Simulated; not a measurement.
# KCl: the cost of one run

Method: DFT, r2SCAN, no spin polarisation, plane waves, PAW.

### Step 1. The structure

The structure is cubic, space group Fm-3m (No. 225). Conventional cell: a = 6.352 Å, b = 6.352 Å, c = 6.352 Å, α = 90.00°, β = 90.00°, γ = 90.00°. Around K (site symmetry m-3m) lie 6 Cl at 3.18 Å. Cl (site symmetry m-3m) is surrounded by 6 K at 3.18 Å.

Coordinates:

```
CELL_PARAMETERS angstrom
0.00000 3.17585 3.17585
3.17585 0.00000 3.17585
3.17585 3.17585 0.00000
ATOMIC_POSITIONS crystal
K 0.00000 0.00000 0.00000
Cl 0.50000 0.50000 0.50000
```

Its first density is an earlier solution for the same cell, read from a checkpoint.

### Step 2. The run

File input.yaml:

```yaml
crystal:
  lattice:
    - [0.0, 3.175851, 3.175851]
    - [3.175851, 0.0, 3.175851]
    - [3.175851, 3.175851, 0.0]
  atoms:
    - { symbol: K, position: [0.0, 0.0, 0.0] }
    - { symbol: Cl, position: [0.5, 0.5, 0.5] }
  symmetry: { tolerance: 0.0003 }
kpoints:
  mp_grid: { grid: [7, 7, 7], shift: [0, 0, 0] }
  band_path:
    path:
      - [0.0, 0.0, 0.0]
      - [0.5, 0.0, 0.5]
      - [0.625, 0.25, 0.625]
      - [0.375, 0.375, 0.75]
      - [0.0, 0.0, 0.0]
      - [0.5, 0.5, 0.5]
      - [0.5, 0.25, 0.75]
      - [0.5, 0.0, 0.5]
    npoints: 8
magnetization:
  spin_polarized: false
scf:
  occupations: { method: fermi_dirac }
  lower_state_search: "off"
  max_iter: 200
hamiltonian:
  pseudopotentials: { kind: paw }
  xc: r2scan
basis:
  ecutwfc: 500
  fft_grid_basis: typed
output:
  forces: true
  stress: true
  eigenvalues: true
  bader: true
  populations: true
  elf: true
  write_potential: true
  volumetric_format: npy
  dos:
    e_range: [-12, 8]
    de: 0.05
    projected: { site_lists: { Cl: [Cl], K: [K] } }
checkpoint:
  read: saved_state
```

Q: Estimate wall time and peak memory on 1 thread of an x86-64 CPU, shared host.

About 17 s, with a peak of 0.56 GiB.
